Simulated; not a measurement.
# SiC (6H silicon carbide): the structure under pressure, part 2 of 4

The task, for SiC (6H silicon carbide): follow the structure under pressure.

DFT LDA, scalar-relativistic, plane waves, PAW.

### Step 3. Relaxing cell and atoms: 20 GPa

It takes the final geometry of step 2.

The input, input.yaml:

```yaml
crystal:
  lattice:
    - [3.0593097942, 0.0, 0.0]
    - [-1.5296548971, 2.6494399998, 0.0]
    - [0.0, 0.0, 15.0103133708]
  atoms:
    - { symbol: Si, position: [0.0, 0.0, -4.20072e-05] }
    - { symbol: C, position: [0.0, 0.0, 0.125316037] }
    - { symbol: Si, position: [0.3333333333, 0.6666666667, 0.1666899612] }
    - { symbol: C, position: [0.3333333333, 0.6666666667, 0.2916829282] }
    - { symbol: Si, position: [0.6666666667, 0.3333333333, 0.3331792315] }
    - { symbol: C, position: [0.6666666667, 0.3333333333, 0.4581738493] }
    - { symbol: Si, position: [0.0, 0.0, 0.4999579928] }
    - { symbol: C, position: [0.0, 0.0, 0.625316037] }
    - { symbol: Si, position: [0.6666666667, 0.3333333333, 0.6666899612] }
    - { symbol: C, position: [0.6666666667, 0.3333333333, 0.7916829282] }
    - { symbol: Si, position: [0.3333333333, 0.6666666667, 0.8331792315] }
    - { symbol: C, position: [0.3333333333, 0.6666666667, 0.9581738493] }
scf:
  occupations: { method: fixed }
output:
  forces: true
  stress: true
  eigenvalues: true
hamiltonian:
  xc: lda
kpoints:
  mp_grid: { grid: [8, 8, 2] }
basis:
  ecutwfc: 600
relax:
  f_tol: 0.002
  max_steps: 60
  cell: { stress_tol: 0.05, p_target: 20.0 }
```

Launch:

```sh
> dft run input.yaml --threads 4 --pin off --max-ram 9216MiB --backend cpu --events-out ev --progress --plain --runs-dir out
```

Output:

```text
Warning: RAYON_NUM_THREADS=4 ignored (pool sized by the plan → 4); use --threads N
Engine: dft, x86_64-unknown-linux-gnu
Pseudopotentials: kind: paw
Pseudopotential: Si, paw, valence charge 4, recommended cutoff 420 eV (normal), Si.paw
Pseudopotential: C, paw, valence charge 4, recommended cutoff 420 eV (normal), C.paw
Functional definition: SPW92
  exchange = slater_x
  correlation = pw_c
Crystal: 12 atoms, lattice volume = 121.665 Å³
Basis set: ecut = 600 eV, 3947 PW (Γ)
Bands: 36, of which v1, the nominal top of the filled ones, is band 24 counted from 1 (23 counted from 0)
Symmetry: 12 space group operations
Space group: P63mc (ITA 186), of the structure as read, at distance tolerance 5.0e-5 Å
k-points: 20 of 128
Non-local potential: Si, projectors of the file, l = 0: 2, l = 1: 2, l = 2: 2
Non-local potential: C, projectors of the file, l = 0: 2, l = 1: 2, l = 2: 1
PAW form: soft (Blöchl's): semilocal exchange-correlation on the pseudo side does not see the compensation charge
PAW frozen core: Si, regenerated for the run's functional, and the local potential with it (the file was generated under x = pbe(κ = 0.804, μ = 0.2195149727645171), c = pbe(β = 0.06672455060314922))
PAW frozen core: C, regenerated for the run's functional, and the local potential with it (the file was generated under x = pbe(κ = 0.804, μ = 0.2195149727645171), c = pbe(β = 0.06672455060314922))
PAW one-centre angular grid: Si, 110 points (default); XC on 64 Gauss nodes
PAW one-centre angular grid: C, 110 points (default); XC on 64 Gauss nodes
Initial density: superposition of atomic densities (neutral atoms: chi_scale 0, normalization atom), corrected by the library's trained network
Initial wavefunctions: pseudopotential atomic-orbital guess
Functional: x = slater, c = lda
SCF iter   1: F=—  HF=-5113.264481 eV  |F-HF|=—  |Δ(HF+E_count)|=         —  Δρ=7.76e-3  dr2=7.17e-2  ethr=1.77e-3  ⟨swp⟩=4.9  Hψ=2962  notcnv=0  defer=196
preconditioner: auto → none  [insulator: Δε(μ)=1.907 eV  Ē_g=11.975 eV  n_scr=10 (ndim 8)  ℏωp=23.3 eV  f_vac=0.000  ε∞_Penn≈4.8]
SCF iter   2: F=—  HF=-5113.244276 eV  |F-HF|=—  |Δ(HF+E_count)|=   2.02e-2  Δρ=3.47e-3  dr2=6.57e-3  ethr=1.49e-4  ⟨swp⟩=2.1  Hψ=1272  notcnv=0  defer=200
SCF iter   3: F=—  HF=-5113.242705 eV  |F-HF|=—  |Δ(HF+E_count)|=   1.57e-3  Δρ=1.45e-3  dr2=1.27e-3  ethr=1.37e-5  ⟨swp⟩=2.2  Hψ=1047  notcnv=0  defer=200
SCF iter   4: F=—  HF=-5113.242850 eV  |F-HF|=—  |Δ(HF+E_count)|=   1.45e-4  Δρ=7.70e-4  dr2=2.00e-3  ethr=2.65e-6  ⟨swp⟩=2.7  Hψ=1045  notcnv=0  defer=200
SCF iter   5: F=—  HF=-5113.242406 eV  |F-HF|=—  |Δ(HF+E_count)|=   4.43e-4  Δρ=1.48e-4  dr2=4.91e-5  ethr=2.65e-6  ⟨swp⟩=2.1  Hψ=907  notcnv=0  defer=200
SCF iter   6: F=—  HF=-5113.242411 eV  |F-HF|=—  |Δ(HF+E_count)|=   4.25e-6  Δρ=1.84e-5  dr2=7.29e-7  ethr=1.02e-7  ⟨swp⟩=2.0  Hψ=899  notcnv=0  defer=147
SCF iter   7: F=-5113.242411 eV  HF=-5113.242411 eV  |F-HF|=4.26e-8  |Δ(HF+E_count)|=   1.07e-8  Δρ=6.44e-6  dr2=6.52e-8  ethr=2.08e-10  ⟨swp⟩=14.4  Hψ=4700  notcnv=0
SCF 1 converged in 7 iterations: F = -5113.242411 eV  dr2 = 6.52e-8
relax step   1: F+E_penalty+E_count = -5113.24241055 eV  Δ(F+E_penalty+E_count) = +0.000e0 eV  max|allowed force component| = 2.079e-4 eV/Å  Δτ_max = 0.0000 Å  P = +0.000 GPa  Ω = 121.665 Å³  (7 SCF iters, dr2 threshold 1.00e-7 eV, accepted)
Crystal: 12 atoms, lattice volume = 116.148 Å³
Basis set: ecut = 600 eV, 3851 PW (Γ)
Initial density: handed on by an earlier stage of this run
Initial wavefunctions: those handed on with the density
iter 1 solved again at ethr=4.56e-4 eV; its pass at ethr=3.10e-3 eV (dr2=2.19e-1 eV) is discarded
SCF iter   1: F=—  HF=-5113.123769 eV  |F-HF|=—  |Δ(HF+E_count)|=         —  Δρ=1.27e-2  dr2=2.20e-1  ethr=4.56e-4  ⟨swp⟩=1.0  Hψ=2689  notcnv=0  defer=151
preconditioner: auto → none  [insulator: Δε(μ)=2.117 eV  Ē_g=12.405 eV  n_scr=10 (ndim 8)  ℏωp=23.9 eV  f_vac=0.000  ε∞_Penn≈4.7]
SCF iter   2: F=—  HF=-5113.053026 eV  |F-HF|=—  |Δ(HF+E_count)|=   7.07e-2  Δρ=3.11e-3  dr2=9.16e-3  ethr=4.56e-4  ⟨swp⟩=2.0  Hψ=1100  notcnv=0  defer=198
SCF iter   3: F=—  HF=-5113.049720 eV  |F-HF|=—  |Δ(HF+E_count)|=   3.31e-3  Δρ=8.37e-4  dr2=7.01e-4  ethr=1.91e-5  ⟨swp⟩=2.0  Hψ=1093  notcnv=0  defer=200
SCF iter   4: F=—  HF=-5113.049420 eV  |F-HF|=—  |Δ(HF+E_count)|=   3.00e-4  Δρ=1.64e-4  dr2=1.03e-4  ethr=1.46e-6  ⟨swp⟩=2.7  Hψ=1056  notcnv=0  defer=186
SCF iter   5: F=—  HF=-5113.049398 eV  |F-HF|=—  |Δ(HF+E_count)|=   2.19e-5  Δρ=7.67e-5  dr2=7.97e-6  ethr=2.14e-7  ⟨swp⟩=2.0  Hψ=878  notcnv=0  defer=178
SCF iter   6: F=-5113.049397 eV  HF=-5113.049397 eV  |F-HF|=3.48e-8  |Δ(HF+E_count)|=   1.32e-6  Δρ=1.24e-5  dr2=1.24e-7  ethr=2.50e-9  ⟨swp⟩=14.2  Hψ=4777  notcnv=0
SCF 2 converged in 6 iterations: F = -5113.049397 eV  dr2 = 1.24e-7
relax step   2: F+E_penalty+E_count = -5113.04939651 eV  Δ(F+E_penalty+E_count) = +1.930e-1 eV  max|allowed force component| = 6.675e-3 eV/Å  Δτ_max = 0.0003 Å  P = +11.679 GPa  Ω = 116.148 Å³  energy of the carried Pulay correction = +6.810e-4 eV  (6 SCF iters, dr2 threshold 1.20e-6 eV, accepted)
Crystal: 12 atoms, lattice volume = 112.513 Å³
Basis set: ecut = 600 eV, 3701 PW (Γ)
iter 1 solved again at ethr=2.24e-4 eV; its pass at ethr=3.10e-3 eV (dr2=1.08e-1 eV) is discarded
SCF iter   1: F=—  HF=-5112.719879 eV  |F-HF|=—  |Δ(HF+E_count)|=         —  Δρ=9.09e-3  dr2=1.09e-1  ethr=2.24e-4  ⟨swp⟩=1.0  Hψ=2677  notcnv=0  defer=179
preconditioner: auto → none  [insulator: Δε(μ)=2.065 eV  Ē_g=12.616 eV  n_scr=10 (ndim 8)  ℏωp=24.3 eV  f_vac=0.000  ε∞_Penn≈4.7]
SCF iter   2: F=—  HF=-5112.684402 eV  |F-HF|=—  |Δ(HF+E_count)|=   3.55e-2  Δρ=2.09e-3  dr2=3.87e-3  ethr=2.24e-4  ⟨swp⟩=2.0  Hψ=1095  notcnv=0  defer=200
SCF iter   3: F=—  HF=-5112.682958 eV  |F-HF|=—  |Δ(HF+E_count)|=   1.44e-3  Δρ=5.83e-4  dr2=3.22e-4  ethr=8.06e-6  ⟨swp⟩=2.0  Hψ=1093  notcnv=0  defer=200
SCF iter   4: F=—  HF=-5112.682842 eV  |F-HF|=—  |Δ(HF+E_count)|=   1.16e-4  Δρ=1.55e-4  dr2=1.09e-4  ethr=6.72e-7  ⟨swp⟩=2.5  Hψ=990  notcnv=0  defer=156
SCF iter   5: F=—  HF=-5112.682817 eV  |F-HF|=—  |Δ(HF+E_count)|=   2.49e-5  Δρ=5.87e-5  dr2=2.72e-6  ethr=2.27e-7  ⟨swp⟩=2.0  Hψ=866  notcnv=0  defer=146
SCF iter   6: F=-5112.682817 eV  HF=-5112.682817 eV  |F-HF|=7.48e-9  |Δ(HF+E_count)|=   3.45e-7  Δρ=6.69e-6  dr2=3.01e-8  ethr=2.50e-9  ⟨swp⟩=13.3  Hψ=4660  notcnv=0
SCF 3 converged in 6 iterations: F = -5112.682817 eV  dr2 = 3.01e-8
relax step   3: F+E_penalty+E_count = -5112.68281666 eV  Δ(F+E_penalty+E_count) = +3.666e-1 eV  max|allowed force component| = 3.469e-3 eV/Å  Δτ_max = 0.0004 Å  P = +20.908 GPa  Ω = 112.513 Å³  energy of the carried Pulay correction = +1.160e-3 eV  (6 SCF iters, dr2 threshold 1.20e-6 eV, accepted)
Crystal: 12 atoms, lattice volume = 112.861 Å³
iter 1 solved again at ethr=2.31e-6 eV; its pass at ethr=3.10e-3 eV (dr2=1.11e-3 eV) is discarded
SCF iter   1: F=—  HF=-5112.727467 eV  |F-HF|=—  |Δ(HF+E_count)|=         —  Δρ=8.98e-4  dr2=1.06e-3  ethr=2.31e-6  ⟨swp⟩=1.2  Hψ=2247  notcnv=0  defer=167
preconditioner: auto → none  [insulator: Δε(μ)=1.950 eV  Ē_g=12.532 eV  n_scr=10 (ndim 8)  ℏωp=24.2 eV  f_vac=0.000  ε∞_Penn≈4.7]
SCF iter   2: F=—  HF=-5112.727112 eV  |F-HF|=—  |Δ(HF+E_count)|=   3.55e-4  Δρ=2.00e-4  dr2=3.51e-5  ethr=2.22e-6  ⟨swp⟩=2.0  Hψ=1069  notcnv=0  defer=200
SCF iter   3: F=—  HF=-5112.727099 eV  |F-HF|=—  |Δ(HF+E_count)|=   1.30e-5  Δρ=5.70e-5  dr2=3.11e-6  ethr=2.50e-9  ⟨swp⟩=11.2  Hψ=4533  notcnv=0
SCF iter   4: F=—  HF=-5112.727098 eV  |F-HF|=—  |Δ(HF+E_count)|=   9.96e-7  Δρ=2.07e-5  dr2=2.17e-6  ethr=2.50e-9  ⟨swp⟩=7.7  Hψ=3185  notcnv=0
SCF iter   5: F=-5112.727097 eV  HF=-5112.727097 eV  |F-HF|=6.05e-9  |Δ(HF+E_count)|=   4.98e-7  Δρ=6.02e-6  dr2=2.17e-8  ethr=2.50e-9  ⟨swp⟩=5.5  Hψ=3059  notcnv=0
SCF 4 converged in 5 iterations: F = -5112.727097 eV  dr2 = 2.17e-8
relax step   4: F+E_penalty+E_count = -5112.72709736 eV  Δ(F+E_penalty+E_count) = -4.428e-2 eV  max|allowed force component| = 1.094e-3 eV/Å  Δτ_max = 0.0001 Å  P = +19.966 GPa  Ω = 112.861 Å³  energy of the carried Pulay correction = +1.113e-3 eV  (5 SCF iters, dr2 threshold 1.20e-6 eV, accepted)
Initial wavefunctions: pseudopotential atomic-orbital guess (no wavefunctions were taken with the density)
iter 1 solved again at ethr=5.21e-8 eV; its pass at ethr=3.10e-3 eV (dr2=2.50e-5 eV) is discarded
SCF iter   1: F=—  HF=-5112.725944 eV  |F-HF|=—  |Δ(HF+E_count)|=         —  Δρ=7.40e-5  dr2=4.91e-7  ethr=5.21e-8  ⟨swp⟩=3.9  Hψ=4890  notcnv=0  defer=200
preconditioner: auto → none  [insulator: Δε(μ)=1.960 eV  Ē_g=12.569 eV  n_scr=10 (ndim 8)  ℏωp=24.2 eV  f_vac=0.000  ε∞_Penn≈4.7]
SCF iter   2: F=—  HF=-5112.725960 eV  |F-HF|=—  |Δ(HF+E_count)|=   1.65e-5  Δρ=3.71e-5  dr2=1.23e-7  ethr=1.02e-9  ⟨swp⟩=2.0  Hψ=768  notcnv=0  defer=191
SCF iter   3: F=—  HF=-5112.725960 eV  |F-HF|=—  |Δ(HF+E_count)|=   2.73e-7  Δρ=4.27e-6  dr2=4.71e-8  ethr=2.56e-10  ⟨swp⟩=2.3  Hψ=933  notcnv=0  defer=191
SCF iter   4: F=—  HF=-5112.725960 eV  |F-HF|=—  |Δ(HF+E_count)|=   1.15e-8  Δρ=8.85e-7  dr2=1.95e-9  ethr=9.82e-11  ⟨swp⟩=2.1  Hψ=907  notcnv=0  defer=191
SCF iter   5: F=-5112.725960 eV  HF=-5112.725960 eV  |F-HF|=1.36e-11  |Δ(HF+E_count)|=  4.37e-10  Δρ=4.30e-7  dr2=7.14e-11  ethr=1.00e-12  ⟨swp⟩=13.0  Hψ=4878  notcnv=0
SCF 5 converged in 5 iterations: F = -5112.725960 eV  dr2 = 7.14e-11
relax step   5: F+E_penalty+E_count = -5112.72596025 eV  Δ(F+E_penalty+E_count) = +1.137e-3 eV  max|allowed force component| = 1.065e-3 eV/Å  Δτ_max = 0.0000 Å  P = +19.966 GPa  Ω = 112.861 Å³  stress off target by 3.45e-2 GPa  SCF on the basis re-selected at this cell (its energy is not comparable with the rows above)  (5 SCF iters)
basis re-selected at this cell: Δ(F+E_penalty+E_count) = +1.137e-3 eV, ΔP = +0.000 GPa vs the last step (what re-selecting the basis moved, of the pressure what is left beyond the Pulay correction that the steps carried, after the strain that the cell walked since its last selection, with what the two solves' SCF thresholds leave and, on support functions, any second-order correction that the steps lacked; it is no measure of the basis error at this ecutwfc). The dense FFT grid was sized anew with the basis: this SCF ran on 24×24×120 points, the steps before it on 25×25×120, so part of this shift can come from that change (see relax.cell in the input reference). This SCF's stress stands 3.45e-2 GPa from its target on what of the cell is left free (relax.cell.stress_tol is 5.00e-2 GPa) and its largest allowed force component is 1.06e-3 eV/Å (relax.f_tol is 2.00e-3 eV/Å): within both
SCF converged after 5 iterations
Free energy (F): -5112.725960 eV
Harris-Foulkes:  -5112.725960 eV  (|F-HF|=1.36e-11)
Internal energy: -5112.725960 eV  (E = F + TS)
E sigma→0 (E₀):  -5112.725960 eV
Fermi energy:    10.530212 eV
--- Per-component energies (eV) ---
  E_band       = 209.575570
  E_kinetic    = 846.341775
  E_local      = -605.268311  (includes V_loc(G=0)·N_el)
  E_nonlocal   = 332.391636
  E_hartree    = 186.120155
  E_xc         = -639.044409
  E_vxc        = -669.896696  (∫ρ·V_xc dr)
  E_paw        = -3471.124384  (= ΣΔE_a)
  E_vpaw       = -66.233135  (= ΣTr[D̂ρ^β])
  E_aug_tail   = 0.000020  (compensation charges beyond the density's cutoff)
  E_ewald      = -1763.025422
  E_core_change = 0.882979  (= ΣΔE_core)
  E_smearing   = -0.000000  (= −TS)
  E_closure    = -0.000000  (closes the sum)
  Σ components = -5112.725960   (vs F -5112.725960, Δ=0.00e0)
--- Forces (eV/Å), atoms counted from 1 ---
  atom   1  Si     0.00000000    -0.00000000    -0.00090237
  atom   2  C      0.00000000     0.00000000     0.00094488
  atom   3  Si    -0.00000000     0.00000000    -0.00106360
  atom   4  C      0.00000000    -0.00000000     0.00102257
  atom   5  Si    -0.00000000     0.00000000    -0.00098346
  atom   6  C      0.00000000    -0.00000000     0.00098741
  atom   7  Si     0.00000000     0.00000000    -0.00090237
  atom   8  C     -0.00000000     0.00000000     0.00094488
  atom   9  Si     0.00000000    -0.00000000    -0.00106360
  atom  10  C     -0.00000000     0.00000000     0.00102257
  atom  11  Si     0.00000000    -0.00000000    -0.00098346
  atom  12  C     -0.00000000     0.00000000     0.00098741
  max |Σ_I F_I| component: 1.09e-5 eV/Å
--- Stress (GPa, compression-positive) ---
       19.966382      -0.000000      -0.000000
       -0.000000      19.966382       0.000000
       -0.000000       0.000000      19.965536
  P = ⅓ Tr σ = 19.9661 GPa (199.661 kbar)
--- Band table (eV; the first three rows and the last of 20) ---
  k-point 0: bands = ["-5.6091", "-5.0457", "-5.0056", "-3.3713", "-3.3424", "-1.6190", "1.3777", "4.0021", "4.0408", "8.0521", "8.0799", "9.3537", "9.3537", "9.5421", "9.5421", "9.6631", "9.6631", "10.1386", "10.1386", "10.2227", "10.2227", "10.4949", "10.5302", "10.5302", "16.5075", "16.6598", "17.1111", "17.6045", "17.8659", "17.8659", "17.9525", "17.9715", "18.1275", "18.1275", "18.4472", "18.4472"]
  k-point 1: bands = ["-5.4625", "-5.4625", "-4.3122", "-4.3122", "-2.2743", "-2.2743", "2.2636", "2.2636", "6.0385", "6.0385", "9.4142", "9.4142", "9.4142", "9.4142", "9.7645", "9.7645", "9.8784", "9.8784", "9.8784", "9.8784", "10.4326", "10.4326", "10.4326", "10.4326", "16.5689", "16.5689", "17.3254", "17.3254", "17.9626", "17.9626", "17.9626", "17.9626", "18.1619", "18.1619", "18.5455", "18.5455"]
  k-point 2: bands = ["-5.3165", "-4.7572", "-4.7160", "-3.0961", "-3.0667", "-1.3735", "1.6528", "4.1969", "4.2372", "7.8120", "7.9088", "7.9531", "8.3703", "8.4415", "8.8305", "9.1269", "9.1986", "9.2103", "9.2868", "9.6461", "9.9166", "9.9676", "10.3230", "10.4185", "16.1263", "16.5469", "16.5762", "17.2506", "17.6278", "17.8972", "18.1303", "18.4422", "18.4900", "18.5048", "18.6130", "18.7335"]
  k-point 19: bands = ["-0.9813", "-0.9813", "-0.5917", "-0.5917", "-0.1591", "-0.1591", "2.3901", "2.3901", "3.0973", "3.0973", "3.4664", "3.4664", "4.5495", "4.5495", "5.0245", "5.0245", "5.9997", "5.9997", "7.0240", "7.0240", "7.7086", "7.7086", "8.4392", "8.4392", "14.1447", "14.1447", "14.8958", "14.8958", "16.6351", "16.6351", "17.8571", "17.8571", "19.1606", "19.1606", "19.9792", "19.9792"]
--- Relaxed structure (4 steps of the walk, 4 accepted, 1 SCFs on fresh bases) ---
  F+E_penalty+E_count = -5112.72596025 eV   max|allowed force component| = 1.065e-3 eV/Å   (the final SCF, on the basis selected at the relaxed cell)
  cell:  # Å, volume = 112.8610 Å³
    - [2.9839343386221997, 0.0, 9.51257647803025e-34]
    - [-1.4919671693110999, 2.5841629404715425, -1.0248376829292793e-33]
    - [4.667286528820242e-33, -3.1115243525468275e-33, 14.636409574242347]
  atoms:
    - { symbol: Si, position: [2.913700961058269e-33, 3.823395331713889e-33, -3.7831635677677872e-6] }
    - { symbol: C, position: [3.424517458060707e-33, 5.810308987064543e-33, 0.12530367407217485] }
    - { symbol: Si, position: [0.33333333333333337, 0.6666666666666667, 0.16666227073225565] }
    - { symbol: C, position: [0.33333333333333337, 0.6666666666666667, 0.2916746216796918] }
    - { symbol: Si, position: [0.6666666666666667, 0.33333333333333337, 0.33317241635605827] }
    - { symbol: C, position: [0.6666666666666667, 0.33333333333333337, 0.45819080032338727] }
    - { symbol: Si, position: [-2.4995820014029567e-33, -3.0581104990127714e-33, 0.49999621683643214] }
    - { symbol: C, position: [-3.346148293656101e-33, -5.045024154363428e-33, 0.6253036740721748] }
    - { symbol: Si, position: [0.6666666666666667, 0.33333333333333337, 0.6666622707322558] }
    - { symbol: C, position: [0.6666666666666667, 0.33333333333333337, 0.7916746216796917] }
    - { symbol: Si, position: [0.33333333333333337, 0.6666666666666667, 0.8331724163560582] }
    - { symbol: C, position: [0.33333333333333337, 0.6666666666666667, 0.9581908003233872] }
```

Wall time 14 s (4 threads of Intel Xeon Platinum 8375C at 2.90GHz (Ice Lake), shared host); peak memory 0.57 GiB.

Relaxation path:

```
step  energy from step 1 (eV/cell)  largest force component (eV/Å)  pressure (GPa)  volume (Å³)
   1                        0.0000                          0.0002            0.00       121.67
   2                        0.1930                          0.0067           11.68       116.15
   3                        0.5596                          0.0035           20.91       112.51
   4                        0.5153                          0.0011           19.97       112.86
   5                        0.5165                          0.0011           19.97       112.86
```

Step 1 is the start. Step 5 repeats the geometry before it on a plane-wave basis chosen anew for that cell, so its energy need not be comparable with the rows above.

«Before» is this run's own start.

|  | before | after | change |
| --- | --- | --- | --- |
| a (Å) | 3.059 | 2.984 | -2.5 % |
| b (Å) | 3.059 | 2.984 | -2.5 % |
| c (Å) | 15.010 | 14.636 | -2.5 % |
| volume (Å³/atom) | 10.14 | 9.41 | -7.2 % |
| shortest distance (Å) | 1.872 | 1.826 | -2.5 % |
| space group (0.01 Å) | P6_3mc | P6_3mc | same |

Forces and stress were held to the start's 12 operations: a distortion of lower symmetry was not tested.

(Part 2 of 4 ends here.)
